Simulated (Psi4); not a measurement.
**InCl (SMILES [Cl][In]), step by step**

Aim: a geometry optimisation (singlet InCl, CAM-B3LYP/def2-SVPD), then the energy (doublet InCl+, UCAM-B3LYP/def2-SVPD), then a structure relaxation (doublet InCl+, UCAM-B3LYP/def2-SVPD), then the energy (doublet InCl−, UCAM-B3LYP/def2-SVPD), then a geometry optimisation (doublet InCl−, UCAM-B3LYP/def2-SVPD) of ClIn. 

Program for the calculation: Psi4 1.11.

**Experimental background.**

These values, all taken from reference works, describe free InCl in the gas phase, not solid indium(I) chloride. In the ¹Σ ground state the bond length is 2.4012 Å [4]. Microwave spectroscopy gives Bₑ = 0.1090580 cm⁻¹ for ¹¹⁵In³⁵Cl in the X ¹Σ⁺ state [3], which corresponds to the same bond length. The harmonic wavenumber ωₑ of that state, from electronic band spectra, is 317.4 cm⁻¹ [3], to be compared with a computed harmonic value. In the excited A ³Π₀⁺ state the bond is shorter and stiffer: band spectra give rₑ = 2.333 Å, Bₑ = 0.1155 cm⁻¹ and ωₑ = 340.3 cm⁻¹ [3].

The dissociation energy D₀ of ¹¹⁵In³⁵Cl is given as 428 kJ/mol [1] and, from thermochemical data with spectroscopic evidence, as 4.44 eV [3], which is the same energy in other units. Another compilation gives 435 kJ/mol for the bond strength [2]. The difference of 7 kJ/mol is smaller than the effect of spin-orbit coupling, which lowers the separated atoms, chiefly indium, more than the molecule. A calculation that omits it overestimates the dissociation energy by roughly 20 kJ/mol (0.2 eV), before any other error.

The first ionisation energy is listed as 9.51 eV, a value that its source marks as less certain [6], while photoelectron spectroscopy gives a vertical value of 9.75 eV [3]. The latter is the one to set beside an energy difference computed at the geometry of the neutral molecule. In the ultraviolet, molecular absorption spectrometry uses a wavelength of 267.2 nm [5].

Microwave spectroscopy gives nuclear quadrupole coupling constants e²Qq of −657 MHz at indium and −13.7 MHz at chlorine [7]. A second compilation lists 657.48 MHz for ¹¹⁵In [8], which matches the microwave result in magnitude but not in sign, and is best read as a magnitude. The chlorine coupling is far weaker than in a free chlorine atom, as expected for a strongly ionic bond.

Sources

[1] a printed reference work, on Group 13 diatomic hydrides and halides
[2] a printed reference work, on melting points, boiling points and bond dissociation energies
[3] a printed reference work, on spectroscopic constants of diatomic indium halides
[4] a printed reference work, on bond properties of heteronuclear diatomic molecules
[5] a printed reference work, on molecular absorption spectrometry of diatomic metal halides
[6] a printed reference work, on gas-phase ionization energies and ion thermochemistry of chlorine compounds
[7] a printed reference work, on nuclear quadrupole coupling in group III compounds
[8] a printed reference work, on nuclear quadrupole resonance data for metal compounds

The runs below aren't set against these values.

## 1. The structure to begin with

The species is InCl (2 atoms), meant as a singlet with charge 0. As SMILES, `[Cl][In]`. Geometry: relaxed at PBE0-D4/def2-TZVP. The run starts from this shape.

Bond lengths: Cl1–In2 2.414 Å.

## 2. A geometry optimisation at CAM-B3LYP/def2-SVPD (density fitting, core potential) (run 1)

Input file clin.in:

```
memory 1600 MB

molecule m {
  0 1
  Cl
  In 1 2.41352
  symmetry c1
}

set {
  basis def2-SVPD
}

optimize('cam-b3lyp')
print_variables()
```

Run with:

```bash
$ psi4 clin.in clin.out -n 1
```

clin.out:

```text
Psi4 1.11 release

gradient() will perform analytic gradient computation.

   => Loading Basis Set <=

    Name: DEF2-SVPD
    Role: ORBITAL
    Keyword: BASIS

    !!!  WARNING: ECP capability is in beta. Please check occupations closely.  !!!

         ---------------------------------------------------------
                                   SCF
                              RKS Reference
                        1 Threads,   1525 MiB Core
         ---------------------------------------------------------

  ==> Geometry <==

    Molecular point group: c1
    Full point group: C_inf_v

    Geometry (in Angstrom), charge = 0, multiplicity = 1:

       Center              X                  Y                   Z               Mass
    ------------   -----------------  -----------------  -----------------  -----------------
         CL           0.000000000000     0.000000000000    -1.850388705174    34.968852682000
         IN           0.000000000000     0.000000000000     0.563131294826   114.903878776000

  Running in c1 symmetry.

  Rotational constants: A = ************  B =      0.10794  C =      0.10794 [cm^-1]
  Rotational constants: A = ************  B =   3236.10009  C =   3236.10009 [MHz]
  Nuclear repulsion =   78.274165620831809

  Charge       = 0
  Multiplicity = 1
  Electrons    = 38
  Nalpha       = 19
  Nbeta        = 19

  ==> Algorithm <==

  SCF Algorithm Type is DF.
  DIIS enabled.
  MOM disabled.
  Fractional occupation disabled.
  Guess Type is SAD.
  Energy threshold   = 1.00e-08
  Density threshold  = 1.00e-08
  Integral threshold = 1.00e-12

  ==> Primary Basis <==

  Basis Set: DEF2-SVPD
    Blend: DEF2-SVPD
    Number of shells: 23
    Number of basis functions: 59
    Number of Cartesian functions: 64
    Spherical Harmonics?: true
    Max angular momentum: 2

  Core potential: DEF2-SVPD
    Number of shells: 4
    Number of ECP primitives: 18
    Number of ECP core electrons: 28
    Max angular momentum: 3

  ==> DFT Potential <==

   => LibXC <=

    Version 7.1.2

   => Composite Functional: CAM-B3LYP <=

    CAM-B3LYP Hyb-GGA Exchange-Correlation Functional

    Deriv               =              1
    GGA                 =           TRUE
    Meta                =          FALSE

    Exchange Hybrid     =           TRUE
    MP2 Hybrid          =          FALSE

   => Exchange Functionals <=

    0.3500         Becke 88 [omega = 0.3300]
    0.4600   Short-range recipe for B88 functional - erf [omega = 0.3300]

   => Exact (HF) Exchange <=

    0.4600            HF,LR [omega = 0.3300]
    0.1900               HF

   => Correlation Functionals <=

    0.1900   Vosko, Wilk & Nusair (VWN5)
    0.8100   Lee, Yang & Parr

   => LibXC Density Thresholds  <==

    XC_HYB_GGA_XC_CAM_B3LYP:  1.00E-14

   => Molecular Quadrature <=

    Radial Scheme          =       TREUTLER
    Pruning Scheme         =           NONE
    Nuclear Scheme         =       TREUTLER

    Blocking Scheme        =         OCTREE
    BS radius alpha        =              1
    Pruning alpha          =              1
    Radial Points          =             75
    Spherical Points       =            302
    Total Points           =          43641
    Total Blocks           =            427
    Max Points             =            256
    Max Functions          =             59
    Weights Tolerance      =       1.00E-15

   => Loading Basis Set <=

    Name: (DEF2-SVPD AUX)
    Role: JKFIT
    Keyword: DF_BASIS_SCF

  ==> Integral Setup <==

  DFHelper Memory: AOs need 0.029 GiB; user supplied 1.053 GiB.
  SCF_SUBTYPE=INCORE selected. In-core MEM_DF algorithm will be used.
  Using in-core AOs.

  ==> MemDFJK: Density-Fitted J/K Matrices <==

    J tasked:                   Yes
    K tasked:                   Yes
    wK tasked:                  Yes
    Omega:                3.300E-01
    Memory [MiB]:              1078
    Algorithm:                 Core
    Schwarz Cutoff:           1E-12
    Mask sparsity (%):       0.2873
    Fitting Condition:        1E-10

   => Auxiliary Basis Set <=

  Basis Set: (DEF2-SVPD AUX)
    Blend: DEF2-UNIVERSAL-JKFIT
    Number of shells: 84
    Number of basis functions: 346
    Number of Cartesian functions: 464
    Spherical Harmonics?: true
    Max angular momentum: 5

  Cached 100.0% of DFT collocation blocks in 0.064 [GiB].

  Minimum eigenvalue in the overlap matrix is 2.4273706256E-03.
  Reciprocal condition number of the overlap matrix is 5.5714134819E-04.
    Using symmetric orthogonalization.

  ==> Pre-Iterations <==

  SCF Guess: Superposition of Atomic Densities via on-the-fly atomic UHF (no occupation information).

   -------------------------
    Irrep   Nso     Nmo
   -------------------------
     A         59      59
   -------------------------
    Total      59      59
   -------------------------

  ==> Iterations <==

                           Total Energy        Delta E     RMS |[F,P]|

   @DF-RKS iter SAD:  -649.27611768094539   -6.49276e+02   0.00000e+00
[... 1 line left out ...]
   @DF-RKS iter   2:  -650.22990275013262   -5.05144e-02   4.85204e-03 ADIIS/DIIS
[... 1 line left out ...]
   @DF-RKS iter   4:  -650.26708149718593   -4.93654e-04   1.51970e-04 ADIIS/DIIS
[... 1 line left out ...]
   @DF-RKS iter   6:  -650.26713411206777   -1.15983e-06   6.37094e-06 DIIS
[... 1 line left out ...]
   @DF-RKS iter   8:  -650.26713423399190   -3.78634e-09   1.36395e-07 DIIS
[... 1 line left out ...]
   @DF-RKS iter  10:  -650.26713423412946   -4.66116e-12   3.42327e-09 DIIS
[... 29 lines left out ...]
    Final Occupation by Irrep:
[... 9 lines left out ...]
    Nuclear Repulsion Energy =             78.2741656208318091
[... 1 line left out ...]
    Two-Electron Energy =                 432.0871003574629299
[... 1 line left out ...]
    Empirical Dispersion Energy =           0.0000000000000000
[... 1 line left out ...]
    Total Energy =                       -650.2671342341293439
[... 15 lines left out ...]
 Dipole Y            :          0.0000000            0.0000000            0.0000000
[... 78 lines left out ...]
    Weights Tolerance      =       1.00E-15
[... 35 lines left out ...]
	Measures of convergence in internal coordinates in au.
[... 6 lines left out ...]
	  Convergence Criteria     1.00e-06 *    3.00e-04 *             o    1.20e-03 *             o~
[... 79 lines left out ...]
    !!!  WARNING: ECP capability is in beta. Please check occupations closely.  !!!
[... 35 lines left out ...]
   @DF-RKS iter   0:  -650.26075126341925   -6.50261e+02   1.05210e-03
[... 1 line left out ...]
   @DF-RKS iter   2:  -650.26751357948899   -1.63156e-05   9.31272e-05 DIIS
[... 1 line left out ...]
   @DF-RKS iter   4:  -650.26753063172873   -1.58543e-07   3.27691e-06 DIIS
[... 1 line left out ...]
   @DF-RKS iter   6:  -650.26753065943046   -1.08957e-09   1.09267e-07 DIIS
[... 1 line left out ...]
   @DF-RKS iter   8:  -650.26753065946207   -2.16005e-12   2.23939e-09 DIIS
[... 7 lines left out ...]
    Final Occupation by Irrep:
[... 9 lines left out ...]
    Nuclear Repulsion Energy =             76.8791911652138253
[... 1 line left out ...]
    Two-Electron Energy =                 430.7232936862657766
[... 1 line left out ...]
    Empirical Dispersion Energy =           0.0000000000000000
[... 1 line left out ...]
    Total Energy =                       -650.2675306594620679
[... 15 lines left out ...]
 Dipole Y            :         -0.0000000            0.0000000           -0.0000000
[... 40 lines left out ...]
    Weights Tolerance      =       1.00E-15
[... 35 lines left out ...]
	Measures of convergence in internal coordinates in au.
[... 6 lines left out ...]
	  Convergence Criteria     1.00e-06 *    3.00e-04 *             o    1.20e-03 *             o
[... 80 lines left out ...]
                           Total Energy        Delta E     RMS |[F,P]|
[... 2 lines left out ...]
   @DF-RKS iter   1:  -650.26753206840306   -4.62174e-04   7.18683e-06 DIIS
[... 1 line left out ...]
   @DF-RKS iter   3:  -650.26753221734737   -7.54495e-08   6.16541e-07 DIIS
[... 1 line left out ...]
   @DF-RKS iter   5:  -650.26753221817705   -1.21190e-10   3.73958e-08 DIIS
[... 1 line left out ...]
  Energy and wave function converged.
[... 28 lines left out ...]
    Final Occupation by Irrep:
              A
    DOCC [    19 ]
    NA   [    19 ]
    NB   [    19 ]

  @DF-RKS Final Energy:  -650.26753221818126

   => Energetics <=

    Nuclear Repulsion Energy =             76.7869806102100654
    One-Electron Energy =               -1123.9930495643754966
    Two-Electron Energy =                 430.6330091331734025
    DFT Exchange-Correlation Energy =     -33.6944723971893580
    Empirical Dispersion Energy =           0.0000000000000000
    VV10 Nonlocal Energy =                  0.0000000000000000
    Total Energy =                       -650.2675322181813726

Computation Completed

Properties will be evaluated at   0.000000,   0.000000,   0.000000 [a0]

Properties computed using the SCF density matrix

 Multipole Moments:

 ------------------------------------------------------------------------------------
     Multipole            Electronic (a.u.)      Nuclear  (a.u.)        Total (a.u.)
 ------------------------------------------------------------------------------------

 L = 1.  Multiply by 2.5417464519 to convert [e a0] to [Debye]
 Dipole X            :         -0.0000000            0.0000000           -0.0000000
 Dipole Y            :          0.0000000            0.0000000            0.0000000
 Dipole Z            :         39.4152755          -37.8154128            1.5998627
 Magnitude           :                                                    1.5998627

 ------------------------------------------------------------------------------------

	total time  =          1 seconds =       0.02 minutes

         ------------------------------------------------------------
                                   SCF GRAD
         ------------------------------------------------------------

  ==> Geometry <==

    Molecular point group: c1
    Full point group: C_inf_v

    Geometry (in Angstrom), charge = 0, multiplicity = 1:

       Center              X                  Y                   Z               Mass
    ------------   -----------------  -----------------  -----------------  -----------------
         CL           0.000000000000     0.000000000000    -1.886226425635    34.968852682000
         IN           0.000000000000     0.000000000000     0.574037836717   114.903878776000

  Nuclear repulsion =   76.786980610210065

   => Molecular Quadrature <=

    Radial Scheme          =       TREUTLER
    Pruning Scheme         =           NONE
    Nuclear Scheme         =       TREUTLER

    Blocking Scheme        =         OCTREE
    BS radius alpha        =              1
    Pruning alpha          =              1
    Radial Points          =             75
    Spherical Points       =            302
    Total Points           =          43645
    Total Blocks           =            431
    Max Points             =            256
    Max Functions          =             59
    Weights Tolerance      =       1.00E-15

  -Total Gradient:
     Atom            X                  Y                   Z
    ------   -----------------  -----------------  -----------------
       1        0.000000000001    -0.000000000000     0.000089912453
       2       -0.000000000001    -0.000000000000    -0.000015286121

	total time  =          0 seconds =       0.00 minutes

    			-----------------------------------------

    			 OPTKING 3.0: for geometry optimizations

    			        with contributions from

    			-----------------------------------------

	                            ===> Fragment 1 <==

	 Z (Atomic Numbers)          Masses                          Geom
	      17.000000            34.968853          0.00000000  0.00000000 -3.56445136
	      49.000000            114.903879         0.00000000  0.00000000  1.08477430

	 - Coordinate -           - BOHR/RAD -       - ANG/DEG -
	 R(1,2)           =         4.649226           2.460264

	        --- Internal Coordinate Step in ANG or DEG, aJ/ANG or AJ/DEG ---
	-------------------------------------------------------------------------------
	           Coordinate      Previous         Force          Change          New
	           ----------      --------        ------          ------        ------
	               R(1,2)       2.46026        0.00043        0.00027       2.46053
	-------------------------------------------------------------------------------

	                                 ==> Convergence Check <==

	Measures of convergence in internal coordinates in au.

	Criteria marked as inactive (o), active & met (*), and active & unmet ( ).

	----------------------------------------------------------------------------------------------
	   Step    Total Energy     Delta E     Max Force     RMS Force      Max Disp      RMS Disp
	----------------------------------------------------------------------------------------------
	  Convergence Criteria     1.00e-06 *    3.00e-04 *             o    1.20e-03 *             o
	----------------------------------------------------------------------------------------------
	     3    -650.26753222   -1.56e-06      5.26e-05 *    5.26e-05 o    5.01e-04 *    5.01e-04 o  ~
	----------------------------------------------------------------------------------------------

Next Geometry in Ang
	Fragment 1 (Ang)

	   Cl   0.0000000000   0.0000000000  -1.8863589829
	   In   0.0000000000   0.0000000000   0.5741703940

    Final optimized geometry and variables:
    Molecular point group: c1
    Full point group: C_inf_v

    Geometry (in Angstrom), charge = 0, multiplicity = 1:

    CL
    IN            1    2.460264

  Variable Map:
  ----------------------------------------------------------------------------
  "CURRENT ENERGY"              =>    -650.267532218181
  "CURRENT REFERENCE ENERGY"    =>    -650.267532218181
  "DD SOLVATION ENERGY"         =>       0.000000000000
  "DFT FUNCTIONAL TOTAL ENERGY" =>    -650.267532218181
  "DFT TOTAL ENERGY"            =>    -650.267532218181
  "DFT VV10 ENERGY"             =>       0.000000000000
  "DFT XC ENERGY"               =>     -33.694472397189
  "GRID ELECTRONS ALPHA"        =>      18.999999625022
  "GRID ELECTRONS BETA"         =>      18.999999625022
  "GRID ELECTRONS TOTAL"        =>      37.999999250045
  "NUCLEAR REPULSION ENERGY"    =>      76.786980610210
  "ONE-ELECTRON ENERGY"         =>   -1123.993049564375
  "OPTIMIZATION ITERATIONS"     =>       3.000000000000
  "PCM POLARIZATION ENERGY"     =>       0.000000000000
  "PE ENERGY"                   =>       0.000000000000
  "SCF ITERATION ENERGY"        =>    -650.267532218181
  "SCF ITERATIONS"              =>       6.000000000000
  "SCF TOTAL ENERGY"            =>    -650.267532218181
  "TWO-ELECTRON ENERGY"         =>     430.633009133173
  "XC GRID RADIAL POINTS"       =>      75.000000000000
  "XC GRID SPHERICAL POINTS"    =>     302.000000000000
  "XC GRID TOTAL POINTS"        =>   43645.000000000000

  Array Variable Map:
  ----------------------------------------------------------------------------
  "CURRENT DIPOLE"              =>      -0.000000000015 ... 1.599862723397 1 by 3
  "CURRENT GRADIENT"            =>       0.000000000001 ... -0.000015286121 2 by 3
  "DFT TOTAL GRADIENT"          =>       0.000000000001 ... -0.000015286121 2 by 3
  "SCF DIPOLE"                  =>      -0.000000000015 ... 1.599862723397 1 by 3
  "SCF TOTAL ENERGIES"          =>    -650.267069894225 ... -650.267532218181 1 by 7
  "SCF TOTAL GRADIENT"          =>       0.000000000001 ... -0.000015286121 2 by 3

    Psi4 run time: 0:00:05.08

[set-up sections that repeat, and orbital energies of the middle runs, are left out above]
```

On the terminal:

```text
Optimizer: Optimization complete!
```

Run time: 6 s. Hardware: 1 thread of Intel Xeon 6975P-C (Granite Rapids), shared host; peak memory 0.33 GiB.

Step by step:

```
step  energy from the first frame kept (eV)  largest force (eV/Å)
   0                                 0.0000                0.4813
   1                                -0.0108                0.0322
   2                                -0.0108                0.0046
```

After the run. Bond lengths: Cl1–In2 2.460 Å.

## 3. The doublet cation: a single-point energy at UCAM-B3LYP/def2-SVPD (density fitting, core potential) (run 2)

Input file job.py:

```python
import psi4

psi4.set_memory(1600000000)
psi4.set_num_threads(1)
psi4.core.set_output_file('run.log', False)

geom = psi4.geometry("""
1 2
Cl     0.00000000     0.00000000    -0.09404789
In     0.00000000     0.00000000     4.55517915
units au
symmetry c1
""")

psi4.set_options({
    'basis': 'def2-SVPD',
    'reference': 'uks',
})

result = psi4.energy("cam-b3lyp", molecule=geom)
print('E =', round(result, 9))
```

Run with:

```bash
$ python job.py
```

run.log, cut to the lines that bear on the results:

```text
[...]
    !!!  WARNING: ECP capability is in beta. Please check occupations closely.  !!!
[...]
  Running in c1 symmetry.
[...]
  Nuclear repulsion =   76.786957687486918
[...]
  Multiplicity = 2
[...]
  Nalpha       = 19
  Nbeta        = 18
[...]
    Number of basis functions: 59
[...]
   @DF-UKS iter   1:  -649.85664267200752   -5.95263e-01   4.81492e-03 ADIIS/DIIS
[...]
   @DF-UKS iter   9:  -649.90913852721508   -4.05965e-08   2.28138e-07 DIIS
[...]
   @S^2 Observed:                7.630205761E-01
[...]
  @DF-UKS Final Energy:  -649.90913852721508
   => Energetics <=
    Nuclear Repulsion Energy =             76.7869576874869182
    One-Electron Energy =               -1113.7342627146354062
    Two-Electron Energy =                 420.5655608362381486
    DFT Exchange-Correlation Energy =     -33.5273943363045959
    Empirical Dispersion Energy =           0.0000000000000000
    VV10 Nonlocal Energy =                  0.0000000000000000
    Total Energy =                       -649.9091385272150774
[...]
```

The script printed:

```text
E = -649.909138527
```

Run time: 2.4 s. Hardware: 1 thread of Intel Xeon 6975P-C (Granite Rapids), shared host; peak memory 0.29 GiB.

(Continued in part 2 of 3.)
